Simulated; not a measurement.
**YbSe (rocksalt): from the first guess to the electronic structure**

Task: find the zero-pressure cell of YbSe (rocksalt) and describe its electrons.

Program: an electronic-structure code. Level of theory: DFT r²SCAN, scalar-relativistic, plane waves, PAW (the target; the first runs use scalar-relativistic PBE). These are calculated values, not measurements.

**Measured values to compare with.**

A printed reference work, data compilation, original work of 1974 reports, for a bulk crystal of YbSe: lattice constant a 5.934 ± 0.001 Å.

The runs below are set against these values where they give the same quantity.

**1. The structure to begin with**

The structure is cubic, space group Fm-3m (No. 225). Conventional cell: a = 5.886 Å, b = 5.886 Å, c = 5.886 Å, α = 90.00°, β = 90.00°, γ = 90.00°. Yb (site symmetry m-3m) is surrounded by 6 Se at 2.94 Å. Se (site symmetry m-3m) has 6 Yb at 2.94 Å as nearest neighbours.

Coordinates:

```
Yb Se
1.0
     0.00000    2.94325    2.94325
     2.94325    0.00000    2.94325
     2.94325    2.94325    0.00000
Yb Se
1 1
Direct
  0.50000 0.50000 0.50000
  0.00000 0.00000 0.00000
```

**2. The first run (PBE, 6×6×6 mesh)**

The input, input.yaml:

```yaml
crystal:
  lattice:
    - [0.0, 2.943245679, 2.943245679]
    - [2.943245679, 0.0, 2.943245679]
    - [2.943245679, 2.943245679, 0.0]
  atoms:
    - { symbol: Yb, position: [0.5, 0.5, 0.5] }
    - { symbol: Se, position: [0.0, 0.0, 0.0] }
basis:
  ecutwfc: 420
  ecutrho_ratio: 4
kpoints:
  mp_grid: { grid: [6, 6, 6] }
hamiltonian:
  xc: pbe
scf:
  occupations: { method: gaussian, width: 0.05 }
output:
  forces: true
  stress: true
  eigenvalues: true
```

The program printed, cut to the lines that bear on the results:

```text
Warning: RAYON_NUM_THREADS=2 ignored (pool sized by the plan → 2); use --threads N
[...]
Pseudopotentials: kind: paw
Pseudopotential: Yb, paw, valence charge 24, recommended cutoff 420 eV (normal), Yb.paw
Pseudopotential: Se, paw, valence charge 16, recommended cutoff 420 eV (normal), Se.paw
Functional definition: PBE
[...]
Crystal: 2 atoms, lattice volume = 50.993 Å³
Basis set: ecut = 420 eV, 965 PW (Γ), exchange–correlation on 60×60×60 points (8 copies of the dense FFT grid, shifted against one another)
Bands: 24, of which v1, the nominal top of the filled ones, is band 20 counted from 1 (19 counted from 0)
Symmetry: 48 space group operations
Space group: Fm-3m (ITA 225), of the structure as read, at distance tolerance 3.7e-5 Å
k-points: 16 of 216
[...]
SCF iter   1: F=—  HF=-19267.972342 eV  |F-HF|=—  |Δ(HF+E_count)|=         —  Δρ=9.42e-3  dr2=4.06e-2  ethr=1.77e-3  ⟨swp⟩=5.4  Hψ=1591  notcnv=0
[...]
SCF iter  10: F=-19267.959114 eV  HF=-19267.959114 eV  |F-HF|=8.92e-9  |Δ(HF+E_count)|=   2.52e-8  Δρ=4.59e-6  dr2=1.02e-8  ethr=2.50e-10  ⟨swp⟩=4.4  Hψ=1480  notcnv=0
[...]
SCF converged after 10 iterations
Free energy (F): -19267.959114 eV
[...]
E sigma→0 (E₀):  -19267.958610 eV
Entropy (-TS):   -0.001007 eV (-0.504 meV/atom)
Fermi energy:    12.499809 eV
[...]
--- Forces (eV/Å), atoms counted from 1 ---
  atom   1  Yb     0.00000000    -0.00000000     0.00000000
  atom   2  Se    -0.00000000     0.00000000    -0.00000000
[...]
--- Stress (GPa, compression-positive) ---
       -0.723170       0.000000      -0.000000
       -0.000000      -0.723170       0.000000
       -0.000000      -0.000000      -0.723170
  P = ⅓ Tr σ = -0.7232 GPa (-7.232 kbar)
--- Band table (eV; the first three rows and the last of 16) ---
  k-point 0: bands = ["-39.0416", "-35.6661", "-35.6661", "-35.6593", "-35.6593", "-35.6593", "-11.4415", "-11.4415", "-11.4415", "-1.7078", "10.0600", "10.0600", "10.0600", "12.2125", "12.3038", "12.3038", "12.3038", "12.5510", "12.5510", "12.5510", "13.1670", "14.1316", "14.1316", "14.1316"]
[...]
```

It took 2.1 s on 2 threads of an Arm CPU, shared host; peak memory 0.38 GiB.

In short: volume 25.496 Å³/atom, pressure -0.72 GPa, no gap.

**3. Next volume: 25.374 Å³/atom (PBE, 6×6×6 mesh)**

input.yaml: that of step 2 with these lines changed.

```diff
@@ -2,5 +2,5 @@
   lattice:
-    - [0.0, 2.943245679, 2.943245679]
-    - [2.943245679, 0.0, 2.943245679]
-    - [2.943245679, 2.943245679, 0.0]
+    - [0.0, 2.9385081284, 2.9385081284]
+    - [2.9385081284, 0.0, 2.9385081284]
+    - [2.9385081284, 2.9385081284, 0.0]
   atoms:
```

The program printed, cut to the lines that bear on the results:

```text
Warning: RAYON_NUM_THREADS=2 ignored (pool sized by the plan → 2); use --threads N
[...]
Pseudopotentials: kind: paw
Pseudopotential: Yb, paw, valence charge 24, recommended cutoff 420 eV (normal), Yb.paw
Pseudopotential: Se, paw, valence charge 16, recommended cutoff 420 eV (normal), Se.paw
Functional definition: PBE
[...]
Crystal: 2 atoms, lattice volume = 50.747 Å³
Basis set: ecut = 420 eV, 965 PW (Γ), exchange–correlation on 60×60×60 points (8 copies of the dense FFT grid, shifted against one another)
Bands: 24, of which v1, the nominal top of the filled ones, is band 20 counted from 1 (19 counted from 0)
Symmetry: 48 space group operations
Space group: Fm-3m (ITA 225), of the structure as read, at distance tolerance 3.7e-5 Å
k-points: 16 of 216
[...]
SCF iter   1: F=—  HF=-19267.973070 eV  |F-HF|=—  |Δ(HF+E_count)|=         —  Δρ=9.36e-3  dr2=3.97e-2  ethr=1.77e-3  ⟨swp⟩=5.2  Hψ=1596  notcnv=0
[...]
SCF iter   9: F=-19267.960036 eV  HF=-19267.960036 eV  |F-HF|=1.31e-9  |Δ(HF+E_count)|=   3.25e-8  Δρ=7.66e-7  dr2=1.79e-10  ethr=2.50e-10  ⟨swp⟩=3.4  Hψ=1765  notcnv=0
[...]
SCF converged after 9 iterations
Free energy (F): -19267.960036 eV
[...]
E sigma→0 (E₀):  -19267.959494 eV
Entropy (-TS):   -0.001085 eV (-0.543 meV/atom)
Fermi energy:    12.563790 eV
[...]
--- Forces (eV/Å), atoms counted from 1 ---
  atom   1  Yb     0.00000000     0.00000000     0.00000000
  atom   2  Se    -0.00000000     0.00000000     0.00000000
[...]
--- Stress (GPa, compression-positive) ---
       -0.497945       0.000000      -0.000000
       -0.000000      -0.497945       0.000000
       -0.000000      -0.000000      -0.497945
  P = ⅓ Tr σ = -0.4979 GPa (-4.979 kbar)
--- Band table (eV; the first three rows and the last of 16) ---
  k-point 0: bands = ["-38.9710", "-35.5995", "-35.5995", "-35.5926", "-35.5926", "-35.5926", "-11.3694", "-11.3694", "-11.3694", "-1.6545", "10.1284", "10.1284", "10.1284", "12.2757", "12.3677", "12.3677", "12.3677", "12.6188", "12.6188", "12.6188", "13.2645", "14.1957", "14.1957", "14.1957"]
[...]
```

Run time: 2.3 s. Hardware: 2 threads of an Arm CPU, shared host; peak memory 0.38 GiB.

Read off: volume 25.374 Å³/atom, pressure -0.50 GPa, a metal on this mesh.

**4. First run at r²SCAN**

input.yaml: that of step 3 with these lines changed.

```diff
@@ -9,8 +9,8 @@
 basis:
-  ecutwfc: 420
+  ecutwfc: 500
   ecutrho_ratio: 4
 kpoints:
-  mp_grid: { grid: [6, 6, 6] }
+  mp_grid: { grid: [10, 10, 10] }
 hamiltonian:
-  xc: pbe
+  xc: r2scan
 scf:
```

The program printed, cut to the lines that bear on the results:

```text
Warning: RAYON_NUM_THREADS=2 ignored (pool sized by the plan → 2); use --threads N
[...]
Pseudopotentials: kind: paw
Pseudopotential: Yb, paw, valence charge 24, recommended cutoff 500 eV (meta_gga), Yb.paw
Pseudopotential: Se, paw, valence charge 16, recommended cutoff 500 eV (meta_gga), Se.paw
Functional definition: r2SCAN
[...]
Crystal: 2 atoms, lattice volume = 50.747 Å³
Basis set: ecut = 500 eV, 1243 PW (Γ), exchange–correlation on 128×128×128 points (64 copies of the dense FFT grid, shifted against one another)
Bands: 24, of which v1, the nominal top of the filled ones, is band 20 counted from 1 (19 counted from 0)
Symmetry: 48 space group operations
Space group: Fm-3m (ITA 225), of the structure as read, at distance tolerance 3.7e-5 Å
k-points: 47 of 1000
[...]
SCF iter   1: F=—  HF=-19288.559328 eV  |F-HF|=—  |Δ(HF+E_count)|=         —  Δρ=3.05e-2  dr2=3.99e-1  dr2_τ=8.50e-3  ethr=1.77e-3  ⟨swp⟩=5.2  Hψ=4909  notcnv=0
[...]
SCF iter  11: F=-19288.488360 eV  HF=-19288.488360 eV  |F-HF|=2.79e-8  |Δ(HF+E_count)|=   6.81e-7  Δρ=1.37e-5  dr2=6.07e-8  dr2_τ=3.32e-9  ethr=2.50e-10  ⟨swp⟩=11.7  Hψ=8735  notcnv=0
[...]
SCF converged after 11 iterations
Free energy (F): -19288.488360 eV
[...]
E sigma→0 (E₀):  -19288.487982 eV
Entropy (-TS):   -0.000757 eV (-0.379 meV/atom)
Fermi energy:    12.654800 eV
[...]
--- Forces (eV/Å), atoms counted from 1 ---
  atom   1  Yb     0.00000000    -0.00000000    -0.00000000
  atom   2  Se    -0.00000000    -0.00000000     0.00000000
[...]
--- Stress (GPa, compression-positive) ---
       -1.444001       0.000000      -0.000000
       -0.000000      -1.444001       0.000000
       -0.000000      -0.000000      -1.444001
  P = ⅓ Tr σ = -1.4440 GPa (-14.440 kbar)
--- Band table (eV; the first three rows and the last of 47) ---
[...]
```

It took 14 s on 2 threads of an Arm CPU, shared host; peak memory 0.6 GiB.

This gives: volume 25.374 Å³/atom, pressure -1.44 GPa, metallic.

**5. Next volume: 25.129 Å³/atom**

input.yaml: that of step 4 with these lines changed.

```diff
@@ -2,5 +2,5 @@
   lattice:
-    - [0.0, 2.9385081284, 2.9385081284]
-    - [2.9385081284, 0.0, 2.9385081284]
-    - [2.9385081284, 2.9385081284, 0.0]
+    - [0.0, 2.9290483528, 2.9290483528]
+    - [2.9290483528, 0.0, 2.9290483528]
+    - [2.9290483528, 2.9290483528, 0.0]
   atoms:
```

The program printed, cut to the lines that bear on the results:

```text
Warning: RAYON_NUM_THREADS=2 ignored (pool sized by the plan → 2); use --threads N
[...]
Pseudopotentials: kind: paw
Pseudopotential: Yb, paw, valence charge 24, recommended cutoff 500 eV (meta_gga), Yb.paw
Pseudopotential: Se, paw, valence charge 16, recommended cutoff 500 eV (meta_gga), Se.paw
Functional definition: r2SCAN
[...]
Crystal: 2 atoms, lattice volume = 50.259 Å³
Basis set: ecut = 500 eV, 1243 PW (Γ), exchange–correlation on 128×128×128 points (64 copies of the dense FFT grid, shifted against one another)
Bands: 24, of which v1, the nominal top of the filled ones, is band 20 counted from 1 (19 counted from 0)
Symmetry: 48 space group operations
Space group: Fm-3m (ITA 225), of the structure as read, at distance tolerance 3.7e-5 Å
k-points: 47 of 1000
[...]
SCF iter   1: F=—  HF=-19288.562567 eV  |F-HF|=—  |Δ(HF+E_count)|=         —  Δρ=3.09e-2  dr2=4.03e-1  dr2_τ=8.64e-3  ethr=1.77e-3  ⟨swp⟩=5.3  Hψ=4913  notcnv=0
[...]
SCF iter  11: F=-19288.492018 eV  HF=-19288.492018 eV  |F-HF|=6.44e-9  |Δ(HF+E_count)|=   1.71e-8  Δρ=4.36e-6  dr2=8.67e-9  dr2_τ=2.87e-10  ethr=8.85e-11  ⟨swp⟩=3.0  Hψ=5364  notcnv=0
[...]
SCF converged after 11 iterations
Free energy (F): -19288.492018 eV
[...]
E sigma→0 (E₀):  -19288.491649 eV
Entropy (-TS):   -0.000739 eV (-0.369 meV/atom)
Fermi energy:    12.791138 eV
[...]
--- Forces (eV/Å), atoms counted from 1 ---
  atom   1  Yb     0.00000000    -0.00000000     0.00000000
  atom   2  Se    -0.00000000    -0.00000000    -0.00000000
[...]
--- Stress (GPa, compression-positive) ---
       -0.952147       0.000000      -0.000000
        0.000000      -0.952147       0.000000
        0.000000      -0.000000      -0.952147
  P = ⅓ Tr σ = -0.9521 GPa (-9.521 kbar)
--- Band table (eV; the first three rows and the last of 47) ---
[...]
```

It took 14 s on 2 threads of an Arm CPU, shared host; peak memory 0.6 GiB.

Result: volume 25.129 Å³/atom, pressure -0.95 GPa, a metal on this mesh.

**6. Next volume: 24.691 Å³/atom**

input.yaml: that of step 5 with these lines changed.

```diff
@@ -2,5 +2,5 @@
   lattice:
-    - [0.0, 2.9290483528, 2.9290483528]
-    - [2.9290483528, 0.0, 2.9290483528]
-    - [2.9290483528, 2.9290483528, 0.0]
+    - [0.0, 2.9119073267, 2.9119073267]
+    - [2.9119073267, 0.0, 2.9119073267]
+    - [2.9119073267, 2.9119073267, 0.0]
   atoms:
```

The program printed, cut to the lines that bear on the results:

```text
Warning: RAYON_NUM_THREADS=2 ignored (pool sized by the plan → 2); use --threads N
[...]
Pseudopotentials: kind: paw
Pseudopotential: Yb, paw, valence charge 24, recommended cutoff 500 eV (meta_gga), Yb.paw
Pseudopotential: Se, paw, valence charge 16, recommended cutoff 500 eV (meta_gga), Se.paw
Functional definition: r2SCAN
[...]
Crystal: 2 atoms, lattice volume = 49.381 Å³
Basis set: ecut = 500 eV, 1243 PW (Γ), exchange–correlation on 128×128×128 points (64 copies of the dense FFT grid, shifted against one another)
Bands: 24, of which v1, the nominal top of the filled ones, is band 20 counted from 1 (19 counted from 0)
Symmetry: 48 space group operations
Space group: Fm-3m (ITA 225), of the structure as read, at distance tolerance 3.7e-5 Å
k-points: 47 of 1000
[...]
SCF iter   1: F=—  HF=-19288.563159 eV  |F-HF|=—  |Δ(HF+E_count)|=         —  Δρ=3.15e-2  dr2=4.11e-1  dr2_τ=8.95e-3  ethr=1.77e-3  ⟨swp⟩=5.3  Hψ=4915  notcnv=0
[...]
SCF iter  14: F=-19288.494672 eV  HF=-19288.494672 eV  |F-HF|=1.28e-8  |Δ(HF+E_count)|=   2.37e-8  Δρ=3.17e-6  dr2=3.92e-9  dr2_τ=9.28e-11  ethr=1.41e-10  ⟨swp⟩=5.3  Hψ=4895  notcnv=0
[...]
SCF converged after 14 iterations
Free energy (F): -19288.494672 eV
[...]
E sigma→0 (E₀):  -19288.494319 eV
Entropy (-TS):   -0.000708 eV (-0.354 meV/atom)
Fermi energy:    13.042533 eV
[...]
--- Forces (eV/Å), atoms counted from 1 ---
  atom   1  Yb     0.00000000    -0.00000000    -0.00000000
  atom   2  Se    -0.00000000     0.00000000    -0.00000000
[...]
--- Stress (GPa, compression-positive) ---
       -0.003086       0.000000       0.000000
        0.000000      -0.003086      -0.000000
        0.000000      -0.000000      -0.003086
  P = ⅓ Tr σ = -0.0031 GPa (-0.031 kbar)
--- Band table (eV; the first three rows and the last of 47) ---
[...]
```

It took 15 s on 2 threads of an Arm CPU, shared host; peak memory 0.58 GiB.

Result: volume 24.691 Å³/atom, pressure 0.00 GPa, a metal on this mesh.

**7. The way to zero pressure**

```
step   level      mesh  relaxed  volume (Å³/atom)  pressure (GPa)
   2     PBE     6×6×6  nothing            25.496           -0.72
   3     PBE     6×6×6  nothing            25.374           -0.50
   4  r²SCAN  10×10×10  nothing            25.374           -1.44
   5  r²SCAN  10×10×10  nothing            25.129           -0.95
   6  r²SCAN  10×10×10  nothing            24.691            0.00
```

The cell before and after:

| cell as typed | before | after | change |
| --- | --- | --- | --- |
| a (Å) | 4.162 | 4.118 | -1.1 % |
| b (Å) | 4.162 | 4.118 | -1.1 % |
| c (Å) | 4.162 | 4.118 | -1.1 % |
| volume (Å³/atom) | 25.496 | 24.691 | -3.2 % |
| shortest distance (Å) | 2.943 | 2.912 | -1.1 % |
| space group | Fm-3m | Fm-3m | same |

(Continued in part 2 of 2.)
